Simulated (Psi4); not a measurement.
# SiH3 (silyl radical) at UM06-L/cc-pVTZ

Aim: the energy change on altering one bond length of SiH3 (silyl radical) at UM06-L/cc-pVTZ, from 2 runs. 

The calculation is run with Psi4 1.11.

**Experimental background.**

The silyl radical is a pyramid of $C_{3v}$ symmetry with three Si–H bonds and an unpaired electron in a silicon orbital of mixed 3s and 3p character; the values below are compiled ones from reference works. The 3p part of that orbital appears in ESR of the radical isolated in krypton, where the $^{29}\mathrm{Si}$ anisotropic coupling constant $B$ has a magnitude of $24$ G [5]. The isotropic $^{1}\mathrm{H}$ coupling of the matrix-trapped radical is $8.1$ G [6]. In krypton the radical rotates, and the observed $g_\perp = 2.005$ and $g_\parallel = 2.007$ [5] are motional averages, not the principal values of a fixed molecule.

The pyramid inverts through a planar form, and its umbrella mode $\nu_2$ ($A_1$) lies at $727.9\ \mathrm{cm^{-1}}$ in the gas [4]. This is an anharmonic interval in a double-well potential, so a harmonic frequency computed at the pyramidal minimum should lie above it.

For the energy of the bonds, the enthalpy of formation of the gas at $298$ K is given as $205.4 \pm 13$ kJ/mol [1] and as $200.4 \pm 2.5$ kJ/mol [2], which agree within their uncertainties. The $\mathrm{H_2Si{-}H}$ dissociation energy is listed as $268$ kJ/mol [3], which is low against the usual value of about $290$ kJ/mol and is doubtful as a benchmark. Adding an electron to the half-filled orbital releases $1.406$ eV, the electron affinity [3].

Sources

[1] a printed reference work, on heats of formation of free radicals
[2] a printed reference work, on enthalpies of formation of free radicals
[3] a printed reference work, on structure and properties of AH3 type molecules
[4] a printed reference work, on vibrational frequencies of pyramidal XH3 molecules
[5] a printed reference work, on ESR of matrix-isolated Group IV hydride radicals
[6] a printed reference work, on EPR hyperfine couplings of small inorganic radicals

This is context; the session makes no direct comparison.

## Step 1: The molecule

SiH3 has 4 atoms, charge 0, and is taken as a doublet. SMILES: `[SiH3]`. Geometry: relaxed at PBE0-D4/def2-TZVP.

Bond lengths: Si1–H2 1.486 Å, Si1–H3 1.486 Å, Si1–H4 1.486 Å. Angles: H2–Si1–H3 111.2°, H2–Si1–H4 111.2°, H3–Si1–H4 111.2°.

## Step 2: A single-point energy at UM06-L/cc-pVTZ

File job.json:

```json
{
  "schema_name": "qcschema_input",
  "schema_version": 1,
  "molecule": {
    "schema_name": "qcschema_molecule",
    "schema_version": 2,
    "symbols": ["Si", "H", "H", "H"],
    "geometry": [0.55516374, -0.05083363, -0.30997178, 1.05664036, 1.25723479, 2.12386319, -0.42337424, -2.64873462, 0.11362923, -1.18842986, 1.44233346, -1.92750175],
    "molecular_charge": 0,
    "molecular_multiplicity": 2,
    "fix_symmetry": "c1",
    "fix_com": true,
    "fix_orientation": true
  },
  "driver": "energy",
  "model": {
    "method": "m06-l",
    "basis": "cc-pVTZ"
  },
  "keywords": {
    "reference": "uks",
    "puream": true,
    "e_convergence": 1e-09,
    "d_convergence": 1e-08,
    "scf_type": "pk",
    "dft_radial_points": 99,
    "dft_spherical_points": 590,
    "maxiter": 100
  }
}
```

Started as:

```sh
psi4 --qcschema job.json -n 1 --memory 1600MB
```

stdout:

```text
[...]
  Running in c1 symmetry.
[...]
  Nuclear repulsion =   15.603296027937278
[...]
  Multiplicity = 2
[...]
  Nalpha       = 9
  Nbeta        = 8
[...]
    Number of basis functions: 76
[...]
   @UKS iter   1:  -291.20052178526311   -3.14033e-01   3.52760e-03 ADIIS/DIIS
[...]
   @UKS iter  11:  -291.23738912298217   -6.25278e-13   1.76992e-09 DIIS
[...]
   @S^2 Observed:                7.539760155E-01
[...]
    Orbital Energies [Eh]
    ---------------------
    Alpha Occupied:
       1A    -65.838358     2A     -5.248144     3A     -3.560882
       4A     -3.555768     5A     -3.555768     6A     -0.509502
       7A     -0.333318     8A     -0.333317     9A     -0.196859
    Alpha Virtual:
      10A      0.033554    11A      0.033555    12A      0.042099
      13A      0.158036    14A      0.170631    15A      0.170632
      16A      0.218366    17A      0.218367    18A      0.251318
      19A      0.324927    20A      0.324928    21A      0.351832
      22A      0.404397    23A      0.562513    24A      0.562515
      25A      0.639614    26A      0.706775    27A      0.706781
[...]
  @UKS Final Energy:  -291.23738912298217
   => Energetics <=
    Nuclear Repulsion Energy =             15.6032960279372777
    One-Electron Energy =                -433.7557311922284953
    Two-Electron Energy =                 148.9132229845195354
    DFT Exchange-Correlation Energy =     -21.9981769432104706
    Empirical Dispersion Energy =           0.0000000000000000
    VV10 Nonlocal Energy =                  0.0000000000000000
    Total Energy =                       -291.2373891229821652
[...]
 Multipole Moments:
 ------------------------------------------------------------------------------------
     Multipole            Electronic (a.u.)      Nuclear  (a.u.)        Total (a.u.)
 ------------------------------------------------------------------------------------
 L = 1.  Multiply by 2.5417464519 to convert [e a0] to [Debye]
 Dipole X            :         -7.2085116            7.2171286            0.0086170
 Dipole Y            :          0.6600579           -0.6608372           -0.0007793
 Dipole Z            :          4.0248048           -4.0296142           -0.0048094
 Magnitude           :                                                    0.0098991
[...]
```

The result, in JSON:

```text
{
 "driver": "energy",
 "model": {
  "method": "m06-l",
  "basis": "cc-pVTZ"
 },
 "success": true,
 "return_result": -291.23738912298217,
 "properties": {
  "calcinfo_nbasis": 76,
  "calcinfo_nmo": 76,
  "calcinfo_nalpha": 9,
  "calcinfo_nbeta": 8,
  "calcinfo_natom": 4,
  "nuclear_repulsion_energy": 15.603296027937278,
  "return_energy": -291.23738912298217,
  "scf_one_electron_energy": -433.7557311922285,
  "scf_two_electron_energy": 148.91322298451954,
  "scf_xc_energy": -21.99817694321047,
  "scf_dipole_moment": [0.008617037594671473, -0.0007793339258481691, -0.00480944831456398],
  "scf_total_energy": -291.23738912298217,
  "scf_iterations": 11
 }
}
```

Run time: 16 s. Hardware: 1 thread of Intel Xeon 6975P-C (Granite Rapids), shared host; peak memory 1.1 GiB.

## Step 3: The distorted shape at the same level

File job.inp:

```
memory 1.6 GB

molecule {
  0 2
  Si
  H 1 R2
  H 1 R3 2 A3
  H 1 R4 2 A4 3 D4

  R2 = 1.486044
  R3 = 1.9319
  A3 = 111.24812
  R4 = 1.486043
  A4 = 111.2484
  D4 = 124.64039
  symmetry c1
}

set globals {
  basis                cc-pVTZ
  reference            uks
  puream               true
  e_convergence        1e-09
  d_convergence        1e-08
  scf_type             pk
  dft_radial_points    99
  dft_spherical_points 590
  maxiter              100
}

energy("m06-l")
```

Started as:

```sh
psi4 job.inp job.out -n 1
```

job.out:

```text
[...]
  Running in c1 symmetry.
[...]
  Nuclear repulsion =   14.394970167900633
[...]
  Multiplicity = 2
[...]
  Nalpha       = 9
  Nbeta        = 8
[...]
    Number of basis functions: 76
[...]
   @UKS iter   1:  -291.16671018639698   -3.59754e-01   3.31206e-03 DIIS/ADIIS
[...]
   @UKS iter  13:  -291.19947697668579   -1.30740e-12   3.41253e-09 DIIS
[...]
   @S^2 Observed:                7.539679925E-01
[...]
    Orbital Energies [Eh]
    ---------------------
    Alpha Occupied:
       1A    -65.866775     2A     -5.271075     3A     -3.583849
       4A     -3.580031     5A     -3.578213     6A     -0.502646
       7A     -0.342955     8A     -0.298411     9A     -0.203701
    Alpha Virtual:
      10A     -0.036398    11A      0.029887    12A      0.033052
      13A      0.158294    14A      0.168418    15A      0.169382
      16A      0.211539    17A      0.212732    18A      0.246844
      19A      0.318490    20A      0.323375    21A      0.343165
      22A      0.368523    23A      0.491877    24A      0.556905
      25A      0.612097    26A      0.664259    27A      0.691017
[...]
  @UKS Final Energy:  -291.19947697668579
   => Energetics <=
    Nuclear Repulsion Energy =             14.3949701679006328
    One-Electron Energy =                -431.1412404437875807
    Two-Electron Energy =                 147.4557278836483079
    DFT Exchange-Correlation Energy =     -21.9089345844471204
    Empirical Dispersion Energy =           0.0000000000000000
    VV10 Nonlocal Energy =                  0.0000000000000000
    Total Energy =                       -291.1994769766857871
[...]
 Multipole Moments:
 ------------------------------------------------------------------------------------
     Multipole            Electronic (a.u.)      Nuclear  (a.u.)        Total (a.u.)
 ------------------------------------------------------------------------------------
 L = 1.  Multiply by 2.5417464519 to convert [e a0] to [Debye]
 Dipole X            :         -0.9410008            0.9632565            0.0222557
 Dipole Y            :         -1.1202452            0.8565646           -0.2636806
 Dipole Z            :         -0.0940407            0.2090915            0.1150508
 Magnitude           :                                                    0.2885472
[...]
```

It took 17 s on 1 thread of Intel Xeon 6975P-C (Granite Rapids), shared host; peak memory 1.1 GiB.

## Step 4: Outcome

Level: UM06-L/cc-pVTZ.

```
                                                          quantity          value
                                         first shape: total energy  -291.23739 Eh
                                        first shape: dipole moment         0.03 D
                   first shape: HOMO energy (highest over α and β)       -5.36 eV
                    first shape: LUMO energy (lowest over α and β)       -3.40 eV
                                                 first shape: ⟨S²⟩          0.754
                                     distorted shape: total energy  -291.19948 Eh
                                    distorted shape: dipole moment         0.73 D
               distorted shape: HOMO energy (highest over α and β)       -5.54 eV
                distorted shape: LUMO energy (lowest over α and β)       -3.65 eV
                                             distorted shape: ⟨S²⟩          0.754
energy change with the Si1–H3 bond stretched from 1.486 to 1.932 Å       1.032 eV
```

With the Si1–H3 bond stretched from 1.486 to 1.932 Å the energy rises by 1.03 eV (24 kcal/mol). The first shape isn't relaxed at this level, so the change isn't measured from a minimum.
